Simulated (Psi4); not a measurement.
**CAM-B3LYP/cc-pVTZ (ints tolerance 1e-06, sweep point 3) run of GeO (SMILES [O]=[Ge])**

What is the vertical singlet–triplet gap of GeO at CAM-B3LYP/cc-pVTZ (ints tolerance 1e-06, sweep point 3)? 

The results are computed with Psi4 1.11.

4 further runs of the same task are left out: 4 set aside as unsound or not needed.

**Experimental background.**

Germanium monoxide is a closed-shell diatomic with ten valence electrons, isovalent with CO and SiO, and it has a short, strong and polar multiple bond.

The equilibrium Ge–O distance in the X ¹Σ⁺ ground state, compiled from spectroscopy, is 1.625 Å [2]. Two other reference works give 1.651 Å [3] and 1.650 Å [4] for the gaseous molecule. These are old values, too long by about 0.03 Å, and the shorter distance is the one to set beside a computed equilibrium geometry.

The harmonic wavenumber ωₑ of the ground state is 986.49 cm⁻¹, also a compiled spectroscopic value [2]. The observed stretching fundamental of ⁷⁴Ge¹⁶O in an inert gas matrix is 973 cm⁻¹ [5]. The two are different quantities: anharmonicity lowers the fundamental by roughly 9 cm⁻¹, and the matrix can shift it further. A harmonic calculation therefore belongs beside ωₑ.

For the strength of the bond, reference works give 669 kJ/mol [6] and, in an older compilation, a dissociation energy of 6.89 eV [7]; on a common scale they differ by about 4 kJ/mol. Both are somewhat higher than the later accepted value of roughly 660 kJ/mol. The polarity of the bond appears in a total dipole moment of 3.282 D for the gaseous molecule [1].

The compiled standard entropy of the gas, 219.91 J/(mol K) [8], is an old value, lower than later tables by about 4 J/(mol K).

Sources

[1] a printed reference work, on electric dipole moments of small molecules
[2] a printed reference work, on spectroscopic constants of ground-state diatomic molecules
[3] a printed reference work, on bond energies and lengths of gaseous monoxides
[4] a printed reference work, on bond properties of heteronuclear diatomic molecules
[5] a printed reference work, on vibrational frequencies of diatomic molecules and radicals
[6] a printed reference work, on melting points, boiling points and bond dissociation energies
[7] a printed reference work, on electron affinities and diatomic molecule dissociation energies
[8] a printed reference work, on germanium electrode potentials and thermodynamic data

This is context; the session makes no direct comparison.

### 1 The structure to begin with

GeO has 2 atoms, charge 0, and is taken as a singlet. As SMILES, `[O]=[Ge]`. The shape comes from GFN2-xTB, which is rough for such elements, and wasn't checked as a minimum.

Bond lengths: O1–Ge2 1.576 Å.

### 2 A single-point energy at CAM-B3LYP/cc-pVTZ (ints tolerance 1e-06, sweep point 3)

Contents of input.inp:

```
memory 1600 MB

molecule geom {
  0 1
  O      0.00000000     0.00000000     0.00000000
  Ge     0.00000000     0.00000000     2.97913434
  units au
  symmetry c1
}

set {
  basis                cc-pVTZ
  puream               true
  scf_type             direct
  dft_radial_points    99
  dft_spherical_points 590
  ints_tolerance       1e-06
  maxiter              60
}

energy('cam-b3lyp')
print_variables()
```

Launch:

```console
$ psi4 -n 1 input.inp input.out
```

input.out:

```text
[...]
  Running in c1 symmetry.
[...]
  Nuclear repulsion =   85.931002359564630
[...]
  Multiplicity = 1
[...]
  Nalpha       = 20
  Nbeta        = 20
[...]
    Number of basis functions: 73
[...]
   @DF-RKS iter   1: -2151.49716487384330   -2.90916e+00   2.61492e-02 ADIIS/DIIS
[...]
   @RKS iter  10: -2152.39423555729991   -5.19308e-08   6.36205e-07 DIIS
[...]
    Orbital Energies [Eh]
    ---------------------
    Doubly Occupied:
       1A   -398.832780     2A    -49.870985     3A    -44.394267
       4A    -44.394267     5A    -44.389837     6A    -19.184799
       7A     -6.312285     8A     -4.487535     9A     -4.487535
      10A     -4.476508    11A     -1.318355    12A     -1.312641
      13A     -1.312641    14A     -1.304651    15A     -1.304651
      16A     -0.998186    17A     -0.524588    18A     -0.386215
      19A     -0.386215    20A     -0.362934
[...]
  @RKS Final Energy: -2152.39423555729991
   => Energetics <=
    Nuclear Repulsion Energy =             85.9310023595646300
    One-Electron Energy =               -3169.5099835470446124
    Two-Electron Energy =                 999.3616470943757122
    DFT Exchange-Correlation Energy =     -68.1769014641959643
    Empirical Dispersion Energy =           0.0000000000000000
    VV10 Nonlocal Energy =                  0.0000000000000000
    Total Energy =                      -2152.3942355573003624
[...]
 Multipole Moments:
 ------------------------------------------------------------------------------------
     Multipole            Electronic (a.u.)      Nuclear  (a.u.)        Total (a.u.)
 ------------------------------------------------------------------------------------
 L = 1.  Multiply by 2.5417464519 to convert [e a0] to [Debye]
 Dipole X            :         -0.0000000            0.0000000           -0.0000000
 Dipole Y            :          0.0000000            0.0000000            0.0000000
 Dipole Z            :          3.8777034           -2.6350897            1.2426136
 Magnitude           :                                                    1.2426136
[...]
```

It took 28 s on 1 thread of Intel Xeon 6975P-C (Granite Rapids), shared host; peak memory 0.86 GiB.

### 3 The triplet

Contents of calc.in:

```
memory 1.6 GB

molecule molecule1 {
  0 3
  O      0.00000000     0.00000000     0.00000000
  Ge     0.00000000     0.00000000     2.97913434
  units bohr
  symmetry c1
}

set globals {
  basis                cc-pVTZ
  reference            uks
  puream               true
  scf_type             direct
  dft_radial_points    99
  dft_spherical_points 590
  ints_tolerance       1e-06
  maxiter              100
}

energy("cam-b3lyp")
```

Launch:

```console
$ psi4 -i calc.in -o calc.out -n 1
```

calc.out:

```text
[...]
  Running in c1 symmetry.
[...]
  Nuclear repulsion =   85.931002359564630
[...]
  Multiplicity = 3
[...]
  Nalpha       = 21
  Nbeta        = 19
[...]
    Number of basis functions: 73
[...]
   @DF-UKS iter   1: -2151.31930954684412   -2.73131e+00   2.63180e-02 DIIS/ADIIS
[...]
   @UKS iter  12: -2152.24399271314496   -4.42897e-08   5.00912e-07 DIIS
[...]
   @S^2 Observed:                2.009910449E+00
[...]
    Orbital Energies [Eh]
    ---------------------
    Alpha Occupied:
       1A   -398.853929     2A    -49.890680     3A    -44.414313
       4A    -44.412434     5A    -44.412250     6A    -19.239516
       7A     -6.333211     8A     -4.508835     9A     -4.505941
      10A     -4.500445    11A     -1.350823    12A     -1.332484
      13A     -1.327106    14A     -1.326405    15A     -1.325484
      16A     -1.058796    17A     -0.587819    18A     -0.443860
      19A     -0.433874    20A     -0.431518    21A     -0.210970
    Alpha Virtual:
      22A     -0.050331    23A      0.064845    24A      0.159120
      25A      0.216988    26A      0.218868    27A      0.264133
[...]
  @UKS Final Energy: -2152.24399271314496
   => Energetics <=
    Nuclear Repulsion Energy =             85.9310023595646300
    One-Electron Energy =               -3168.4290981055050906
    Two-Electron Energy =                 998.4195654711269299
    DFT Exchange-Correlation Energy =     -68.1654624383312751
    Empirical Dispersion Energy =           0.0000000000000000
    VV10 Nonlocal Energy =                  0.0000000000000000
    Total Energy =                      -2152.2439927131449622
[...]
 Multipole Moments:
 ------------------------------------------------------------------------------------
     Multipole            Electronic (a.u.)      Nuclear  (a.u.)        Total (a.u.)
 ------------------------------------------------------------------------------------
 L = 1.  Multiply by 2.5417464519 to convert [e a0] to [Debye]
 Dipole X            :          0.0000000            0.0000000            0.0000000
 Dipole Y            :         -0.0000000            0.0000000           -0.0000000
 Dipole Z            :          3.5245740           -2.6350897            0.8894843
 Magnitude           :                                                    0.8894843
[...]
```

Run time: 32 s. Hardware: 1 thread of Intel Xeon 6975P-C (Granite Rapids), shared host; peak memory 0.85 GiB.

### 4 Results

At CAM-B3LYP/cc-pVTZ (ints tolerance 1e-06, sweep point 3):

| quantity | value |
| --- | --- |
| singlet: total energy | -2152.39424 Eh |
| singlet: dipole moment | 3.16 D |
| singlet: HOMO energy | -9.88 eV |
| singlet: LUMO energy | -0.84 eV |
| singlet: HOMO–LUMO gap | 9.04 eV |
| triplet: total energy | -2152.24399 Eh |
| triplet: dipole moment | 2.26 D |
| triplet: HOMO energy (highest over α and β) | -5.74 eV |
| triplet: LUMO energy (lowest over α and β) | -4.90 eV |
| triplet: ⟨S²⟩ | 2.010 |
| vertical energy of the triplet above the singlet | 4.088 eV |

**Reading.** At this shape the triplet lies 4.09 eV (394 kJ/mol) above the singlet.
